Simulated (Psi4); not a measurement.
# H2Te (hydrogen telluride): a first try and a second

Aim: a single-point energy of H2Te (hydrogen telluride) at CCSD(T)/def2-SV(P) (density fitting, core potential).

Program for the calculation: Psi4 1.11.

3 further runs of the same task are left out: 2 that didn't finish, 1 set aside as unsound or not needed.

**What is known from experiment.**

Hydrogen telluride, H₂Te: measured properties of the free molecule

Q: How long is the Te–H bond?
A: Reference works give 1.653 Å for the gas, an r₀ value for the ground state from infrared spectroscopy [1], and 1.658 Å [5]. A third compiled figure, 169 pm [6], is old and too long; the usual length is about 1.66 Å. The two shorter values suit a general check of a computed geometry, but their 0.005 Å difference is not a fine test.

Q: What is the H–Te–H angle?
A: It is close to a right angle. Compiled values for the gas are 90.3° [2] and, for the r₀ structure, 90.2° [4]. An older value of 89.5 ± 1° [3] covers both within its uncertainty.

Q: What are the rotational constants?
A: For the ground vibrational level, a reference work lists A₀ = 6.248, B₀ = 6.097 and C₀ = 3.036 cm⁻¹ [4]. A₀ and B₀ differ by only 0.151 cm⁻¹, so the molecule is close to an oblate symmetric top.

Q: Where does the bending vibration lie?
A: The compiled value for ν₂ in the electronic ground state, X ¹A₁, is 860.79 cm⁻¹, from infrared spectroscopy of the gas [1]. This is an observed, anharmonic frequency; a calculated harmonic one should lie higher, by roughly 2 %.

Q: How much energy removes the first electron?
A: The first ionisation potential is 9.138 eV, a reference-work value taken from the limit of a Rydberg series in the ultraviolet absorption of the gas [1]. The matching calculated quantity is the energy difference between ion and molecule, not an orbital energy.

Sources

[1] a printed reference work, on molecular constants of electronic states of triatomic hydrides
[2] a printed reference work, on bond lengths and angles of gas-phase molecules
[3] a printed reference work, on bond angles and ionic crystal lattice energies
[4] a printed reference work, on rotational constants and geometry of small molecules
[5] a printed reference work, on equilibrium geometries of small hydride molecules
[6] a printed reference work, on bonding and hybridisation in main-group hydrides

The runs below aren't set against these values.

## (1) The molecule

H2Te has 3 atoms, charge 0, and is taken as a singlet. SMILES: `[TeH2]`. Geometry: relaxed at PBE0-D4/def2-TZVP.

Bond lengths: Te1–H2 1.656 Å, Te1–H3 1.656 Å. Angles: H2–Te1–H3 90.4°.

## (2) Try one

h2te.xyz reads:

```xyz
3
H2Te
Te     0.579000    -0.464000     0.259000
H      0.251700     1.159200     0.266100
H     -0.841600    -0.760100    -0.538300
```

calc.py reads:

```python
import psi4

psi4.set_memory('1600 MB')
psi4.set_num_threads(1)
psi4.core.set_output_file('h2te.out', False)

with open('h2te.xyz') as f:
    atoms = ''.join(f.readlines()[2:])
geom = psi4.geometry('0 1\n' + atoms + 'no_reorient\nno_com')

psi4.set_options({
    'basis': 'def2-SV(P)',
    'scf_type': 'df',
    'num_frozen_docc': 4,
    'd_convergence': 1e-16,
    'maxiter': 60,
})

energy_value, wavefunction = psi4.energy("ccsd(t)", return_wfn=True)
print(f'total energy {energy_value:.8f} hartree = {energy_value * 27.211386:.5f} eV')
```

The run is started by

```
$ python calc.py
```

h2te.out:

```text
=> Loading Basis Set <=

    Name: DEF2-SV(P)
    Role: ORBITAL
    Keyword: BASIS

    !!!  WARNING: ECP capability is in beta. Please check occupations closely.  !!!

         ---------------------------------------------------------
                                   SCF
                              RHF Reference
                        1 Threads,   1525 MiB Core
         ---------------------------------------------------------

  ==> Geometry <==

    Molecular point group: c1
    Full point group: C1

    Geometry (in Angstrom), charge = 0, multiplicity = 1:

       Center              X                  Y                   Z               Mass
    ------------   -----------------  -----------------  -----------------  -----------------
         TE           0.579000000000    -0.464000000000     0.259000000000   129.906222748000
         H            0.251700000000     1.159200000000     0.266100000000     1.007825032230
         H           -0.841600000000    -0.760100000000    -0.538300000000     1.007825032230

  Running in c1 symmetry.

  Rotational constants: A =      6.05391  B =      0.20935  C =      0.20235 [cm^-1]
  Rotational constants: A = 181491.80307  B =   6276.01595  C =   6066.24424 [MHz]
  Nuclear repulsion =   15.565328682154322

  Charge       = 0
  Multiplicity = 1
  Electrons    = 26
  Nalpha       = 13
  Nbeta        = 13

  ==> Algorithm <==

  SCF Algorithm Type is DF.
  DIIS enabled.
  MOM disabled.
  Fractional occupation disabled.
  Guess Type is SAD.
  Energy threshold   = 1.00e-08
  Density threshold  = 1.00e-16
  Integral threshold = 1.00e-12

  ==> Primary Basis <==

  Basis Set: DEF2-SV(P)
    Blend: DEF2-SV(P)
    Number of shells: 14
    Number of basis functions: 30
    Number of Cartesian functions: 32
    Spherical Harmonics?: true
    Max angular momentum: 2

  Core potential: DEF2-SV(P)
    Number of shells: 4
    Number of ECP primitives: 18
    Number of ECP core electrons: 28
    Max angular momentum: 3

   => Loading Basis Set <=

    Name: (DEF2-SV(P) AUX)
    Role: JKFIT
    Keyword: DF_BASIS_SCF

  ==> Integral Setup <==

  DFHelper Memory: AOs need 0.002 GiB; user supplied 1.118 GiB.
  SCF_SUBTYPE=INCORE selected. In-core MEM_DF algorithm will be used.
  Using in-core AOs.

  ==> MemDFJK: Density-Fitted J/K Matrices <==

    J tasked:                   Yes
    K tasked:                   Yes
    wK tasked:                   No
    Memory [MiB]:              1144
    Algorithm:                 Core
    Schwarz Cutoff:           1E-12
    Mask sparsity (%):       0.0000
    Fitting Condition:        1E-10

   => Auxiliary Basis Set <=

  Basis Set: (DEF2-SV(P) AUX)
    Blend: DEF2-UNIVERSAL-JKFIT
    Number of shells: 58
    Number of basis functions: 254
    Number of Cartesian functions: 349
    Spherical Harmonics?: true
    Max angular momentum: 5

  Minimum eigenvalue in the overlap matrix is 2.7575806052E-02.
  Reciprocal condition number of the overlap matrix is 7.5492272468E-03.
    Using symmetric orthogonalization.

  ==> Pre-Iterations <==

  SCF Guess: Superposition of Atomic Densities via on-the-fly atomic UHF (no occupation information).

   -------------------------
    Irrep   Nso     Nmo
   -------------------------
     A         30      30
   -------------------------
    Total      30      30
   -------------------------

  ==> Iterations <==

                           Total Energy        Delta E     RMS |[F,P]|

   @DF-RHF iter SAD:  -265.28329793480214   -2.65283e+02   0.00000e+00
   @DF-RHF iter   1:  -268.09445437502939   -2.81116e+00   8.08268e-03 ADIIS/DIIS
   @DF-RHF iter   2:  -268.12975447802080   -3.53001e-02   2.88092e-03 ADIIS/DIIS
   @DF-RHF iter   3:  -268.13256619247585   -2.81171e-03   4.15064e-04 ADIIS/DIIS
   @DF-RHF iter   4:  -268.13281462978790   -2.48437e-04   9.03418e-05 DIIS
   @DF-RHF iter   5:  -268.13282852795771   -1.38982e-05   1.82305e-05 DIIS
   @DF-RHF iter   6:  -268.13282926134940   -7.33392e-07   6.82890e-06 DIIS
   @DF-RHF iter   7:  -268.13282940624924   -1.44900e-07   2.31597e-06 DIIS
   @DF-RHF iter   8:  -268.13282942797838   -2.17291e-08   5.43747e-07 DIIS
   @DF-RHF iter   9:  -268.13282942906892   -1.09054e-09   9.15800e-08 DIIS
[... 41 lines of further cycles ...]
   @DF-RHF iter  51:  -268.13282942909524    5.68434e-14   1.97469e-15 DIIS
   @DF-RHF iter  52:  -268.13282942909518    5.68434e-14   2.33571e-15 DIIS
   @DF-RHF iter  53:  -268.13282942909530   -1.13687e-13   2.45883e-15 DIIS
   @DF-RHF iter  54:  -268.13282942909530    0.00000e+00   2.23539e-15 DIIS
   @DF-RHF iter  55:  -268.13282942909524    5.68434e-14   2.32068e-15 DIIS
   @DF-RHF iter  56:  -268.13282942909530   -5.68434e-14   2.50858e-15 DIIS
   @DF-RHF iter  57:  -268.13282942909524    5.68434e-14   2.82661e-15 DIIS
   @DF-RHF iter  58:  -268.13282942909524    0.00000e+00   2.44784e-15 DIIS
   @DF-RHF iter  59:  -268.13282942909530   -5.68434e-14   3.05033e-15 DIIS
   @DF-RHF iter  60:  -268.13282942909518    1.13687e-13   2.41928e-15 DIIS

PsiException: Could not converge SCF iterations in 60 iterations.

  Failed to converge.
```

The script printed:

```text
Traceback (most recent call last):
  File "calc.py", line 19, in <module>
    energy_value, wavefunction = psi4.energy("ccsd(t)", return_wfn=True)
psi4.driver.p4util.exceptions.SCFConvergenceError: Could not converge SCF iterations in 60 iterations.
```

It took 1.5 s on 1 thread of Intel Xeon 6975P-C (Granite Rapids), shared host; peak memory 0.19 GiB.

## (3) What went wrong

The iterations ended before the threshold was met.

The log says `psi4.driver.p4util.exceptions.SCFConvergenceError: Could not converge SCF iterations in 60 iterations.`. The cause is that the convergence threshold is tighter than the arithmetic can reach. To mend it: density convergence threshold at its default in place of 1e-16.

## (4) The mended input

h2te.xyz is that of step 2.

h2te.py reads:

```python
import psi4

psi4.set_memory(1600000000)
psi4.set_num_threads(1)
psi4.core.set_output_file('psi4.out', False)

with open('h2te.xyz') as f:
    atoms = ''.join(f.readlines()[2:])
m = psi4.geometry('0 1\n' + atoms + 'no_reorient\nno_com')

psi4.set_options({
    'basis': 'def2-SV(P)',
    'scf_type': 'df',
    'num_frozen_docc': 4,
})

energy_value, wavefunction = psi4.energy('ccsd(t)', return_wfn=True)
print('E =', round(energy_value, 9))
```

The run is started by

```
$ python h2te.py
```

psi4.out:

```text
[...]
    !!!  WARNING: ECP capability is in beta. Please check occupations closely.  !!!
[...]
  Running in c1 symmetry.
[...]
  Nuclear repulsion =   15.565328682154322
[...]
  Multiplicity = 1
[...]
  Nalpha       = 13
  Nbeta        = 13
[...]
    Number of basis functions: 30
[...]
   @DF-RHF iter   1:  -268.09445437502939   -2.81116e+00   8.08268e-03 DIIS/ADIIS
[...]
   @DF-RHF iter  11:  -268.13282942909495   -1.59162e-12   7.95324e-09 DIIS
[...]
    Orbital Energies [Eh]
    ---------------------
    Doubly Occupied:
       1A     -7.123564     2A     -5.096414     3A     -5.092200
       4A     -5.082364     5A     -1.957219     6A     -1.953410
       7A     -1.943165     8A     -1.938788     9A     -1.937903
      10A     -0.832860    11A     -0.513271    12A     -0.443002
      13A     -0.323556
[...]
  @DF-RHF Final Energy:  -268.13282942909495
   => Energetics <=
    Nuclear Repulsion Energy =             15.5653286821543215
    One-Electron Energy =                -498.9208818677159911
    Two-Electron Energy =                 215.2227237564667348
    Total Energy =                       -268.1328294290949543
[...]
 Multipole Moments:
 ------------------------------------------------------------------------------------
     Multipole            Electronic (a.u.)      Nuclear  (a.u.)        Total (a.u.)
 ------------------------------------------------------------------------------------
 L = 1.  Multiply by 2.5417464519 to convert [e a0] to [Debye]
 Dipole X            :        -25.2307694           25.1448848           -0.0858846
 Dipole Y            :         20.3549357          -20.2898004            0.0651352
 Dipole Z            :        -11.2709896           11.2321541           -0.0388354
 Magnitude           :                                                    0.1145729
[...]
      * MP2 total energy                      = -268.247872764664578
[...]
      * CCSD total energy                     = -268.268387297895572
[...]
      * CCSD(T) total energy                  = -268.271219419307670
```

Standard output:

```text
E = -268.271219419
```

Run time: 1.7 s. Hardware: 1 thread of Intel Xeon 6975P-C (Granite Rapids), shared host; peak memory 0.2 GiB.

## (5) Outcome

Level: CCSD(T)/def2-SV(P) (density fitting, core potential).

```
                                   quantity          value
                               total energy  -268.27122 Eh
        HOMO energy (Hartree–Fock orbitals)       -8.80 eV
        LUMO energy (Hartree–Fock orbitals)        2.60 eV
      HOMO–LUMO gap (Hartree–Fock orbitals)       11.41 eV
correlation energy (4 core orbitals frozen)     -138.4 mEh
                             (T) correction      -2.83 mEh
                              T1 diagnostic          0.009
```

What this shows: The triples make up 2.0 % of the correlation energy.
